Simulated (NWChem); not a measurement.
# OF2 (oxygen difluoride) at HCTH/407/6-311G(2df,2pd) (esp esp)

What is the vertical electron affinity of OF2 (oxygen difluoride) at HCTH/407/6-311G(2df,2pd) (esp esp)? 

Program for the calculation: NWChem 7.3.0.

2 further runs of the same task are left out: 1 that didn't finish, 1 set aside as unsound or not needed.

**Experimental background.**

Oxygen difluoride, F₂O: measured properties of the free molecule

Oxygen difluoride is a bent molecule of C₂ᵥ symmetry, in which two equal single bonds join the fluorine atoms to a central oxygen that keeps two lone pairs. All values here are for the gas and come from reference works.

Microwave spectroscopy gives an equilibrium O–F distance of 1.4053 Å and an equilibrium F–O–F angle of 103.07° [6]. Another compilation lists 1.42 Å [5], an older value that is too long by about 0.015 Å. The angle hardly changes between compilations: 103.1° for the effective r₀ structure [4] and 103.2° [5].

Because the two fluorine atoms lie close to the axis of least inertia, the molecule is a near-prolate asymmetric top. Its rotational constants in the ground vibrational level are A₀ = 1.961 cm⁻¹, B₀ = 0.363 cm⁻¹ and C₀ = 0.306 cm⁻¹ [4].

Although the bonds are polar, the total dipole moment is small, listed as 0.297 D [7] and 0.30 D [8]. A further entry of 0.2 D [5] is old and coarse, and is too low.

The bonds are weak, and the molecule lies slightly above its elements in enthalpy. The formation enthalpy of the ideal gas at 0 K is 6.40 ± 0.38 kcal/mol [3]. The standard enthalpy of formation is given as 24.7 kJ/mol [1], or about 5.9 kcal/mol; an older compiled value at 298.15 K is 5.5 kcal/mol [2], which is somewhat low. The step from 6.40 to 5.9 kcal/mol is about what the heat contents of the molecule and its elements require between 0 K and room temperature. Zero-point energy matters here: it raises the 0 K formation enthalpy by roughly 0.7 kcal/mol over the static reaction energy, which is more than the quoted uncertainty.

Sources

[1] a printed reference work, on thermochemical data of elements and inorganic compounds
[2] a printed reference work, on heats and free energies of formation, inorganic compounds
[3] a printed reference work, on enthalpies of formation of small gas molecules
[4] a printed reference work, on rotational constants and geometry of small molecules
[5] a printed reference work, on dipole moments and bond data of small molecules
[6] a printed reference work, on gas-phase molecular structures of inorganic molecules
[7] a printed reference work, on dielectric and surface properties of inorganic substances
[8] a printed reference work, on bond lengths and dipole moments of small molecules

The runs below aren't set against these values.

## (1) The system as given

OF2: 3 atoms, total charge 0, spin state singlet. SMILES: `FOF`. Geometry: relaxed at GFN2-xTB.

Bond lengths: F1–O2 1.366 Å, O2–F3 1.366 Å. Angles: F1–O2–F3 106.0°.

## (2) The energy at HCTH/407/6-311G(2df,2pd) (esp esp)

Input file f2o.nw:

```
start f2o
memory total 2200 mb
geometry noautoz
F        0.956190      -0.330530       0.490900
O        0.000730       0.544900       0.060070
F       -0.956920      -0.214370      -0.550970
end
basis "ao basis" spherical
F library "6-311G(2df,2pd)"
O library "6-311G(2df,2pd)"
end
dft
xc hcth407
grid coarse
convergence energy 1e-07
mulliken
print low
end
esp
recalculate
end
task dft
task esp
```

Launch:

```
$ nwchem f2o.nw > f2o.out
```

The program printed:

```text
[...]
 Group name             C2v
[...]
 d= 0,ls=0.0,diis     1   -274.5504355995 -3.50D+02  1.28D-02  1.72D+00     0.5
[...]
 d= 0,ls=0.0,diis     8   -274.6795104836 -1.06D-10  1.01D-06  3.02D-08     2.4
         Total DFT energy =     -274.679510483611
      One electron energy =     -531.947845783440
           Coulomb energy =      211.163585246018
    Exchange-Corr. energy =      -29.328641480168
 Nuclear repulsion energy =       75.433391533979
[...]
      Total Density - Mulliken Population Analysis
     ---------------------------------------------
    Atom       Charge   Shell Charges
 -----------   ------   -------------------------------------------------------
    1 F    9     9.07   1.08  0.92  1.16  1.13  2.30  0.84  1.62  0.00  0.02  0.00
    2 O    8     7.85   1.08  0.91  0.89  1.14  1.89  0.78  1.08  0.00  0.08  0.01
    3 F    9     9.07   1.08  0.92  1.16  1.13  2.30  0.84  1.62  0.00  0.02  0.00
[...]
 Dipole moment                                  0.069199
 Quadrupole moment Qxx                         -0.371657
                   Qyy                          0.185829
                   Qzz                          0.185829
[...]
```

Run time: 3.6 s. Hardware: 1 thread of AMD EPYC 7B13 (Zen 3), shared host; peak memory 0.1 GiB.

## (3) The doublet anion at the same level

Input file mymol.nw:

```
START mymol
TITLE "oxygen difluoride"
memory 2200 mb
charge -1

GEOMETRY units angstrom noautosym nocenter
  zmatrix
    F
    O 1 1.365612
    F 2 1.366365 1 105.97586
  end
END

BASIS spherical
  * library "6-311G(2df,2pd)"
END

DFT
  xc hcth407
  mult 2
  grid coarse
  convergence energy 1e-07
  maxiter 150
  mulliken
  print medium
END

ESP
  recalculate
END

TASK dft energy
TASK esp
```

Launch:

```
$ nwchem mymol.nw > mymol.out
```

The program printed:

```text
[...]
          Wavefunction type:  spin polarized.
          No. of atoms     :     3
          No. of electrons :    27
[...]
          Charge           :    -1
          Spin multiplicity:     2
[...]
          AO basis - number of functions:    90
[...]
              XC Information
              --------------
                      HCTH407 Method XC Functional
                      HCTH407  Exchange Functional  1.000
                   HCTH407  Correlation Functional  1.000
[...]
 d= 0,ls=0.0,diis     1   -274.4306058676 -3.50D+02  2.25D-02  8.11D-01     0.7
[...]
 d= 0,ls=0.0,diis    11   -274.6018489844 -1.25D-08  6.44D-07  1.27D-08     5.9
[...]
         Total DFT energy =     -274.601848984362
      One electron energy =     -542.327988316020
           Coulomb energy =      222.162099112752
    Exchange-Corr. energy =      -29.869361510302
 Nuclear repulsion energy =       75.433401729209
[...]
      Total Density - Mulliken Population Analysis
     ---------------------------------------------
    Atom       Charge   Shell Charges
 -----------   ------   -------------------------------------------------------
    1 F    9     9.38   1.07  0.92  1.19  1.10  2.31  0.86  1.91  0.00  0.02  0.00
    2 O    8     8.24   1.08  0.91  0.92  1.11  1.89  0.82  1.43  0.00  0.06  0.01
    3 F    9     9.38   1.07  0.92  1.19  1.10  2.31  0.86  1.91  0.00  0.02  0.00
[...]
      <S2> =      0.7521 (Exact =     0.7500)
[...]
 Dipole moment                                  0.000000
 Quadrupole moment Qxx                         -0.721870
                   Qyy                          3.410309
                   Qzz                         -2.688439
[...]
```

It took 7.2 s on 1 thread of AMD EPYC 7B13 (Zen 3), shared host; peak memory 0.11 GiB.

## (4) Outcome

Level: HCTH/407/6-311G(2df,2pd) (esp esp).

| quantity | value |
| --- | --- |
| singlet OF2: total energy | -274.67951 Eh |
| doublet anion: total energy | -274.60185 Eh |
| doublet anion: HOMO energy (highest over α and β) | 7.43 eV |
| doublet anion: LUMO energy (lowest over α and β) | 8.55 eV |
| doublet anion: ⟨S²⟩ | 0.752 |
| vertical electron affinity (to the doublet anion) | -2.113 eV |

What this shows: The anion lies 2.11 eV (204 kJ/mol) above the neutral: the electron isn't bound at this level, and such a value depends on the basis. Without diffuse functions anions come out too high. Mulliken charges (doublet anion) run from -0.38 on F1 to -0.24 on O2. The HOMO (doublet anion) lies at positive energy, 7.43 eV, as semi-local functionals often give for anions; only total energies tell whether the electron is bound.
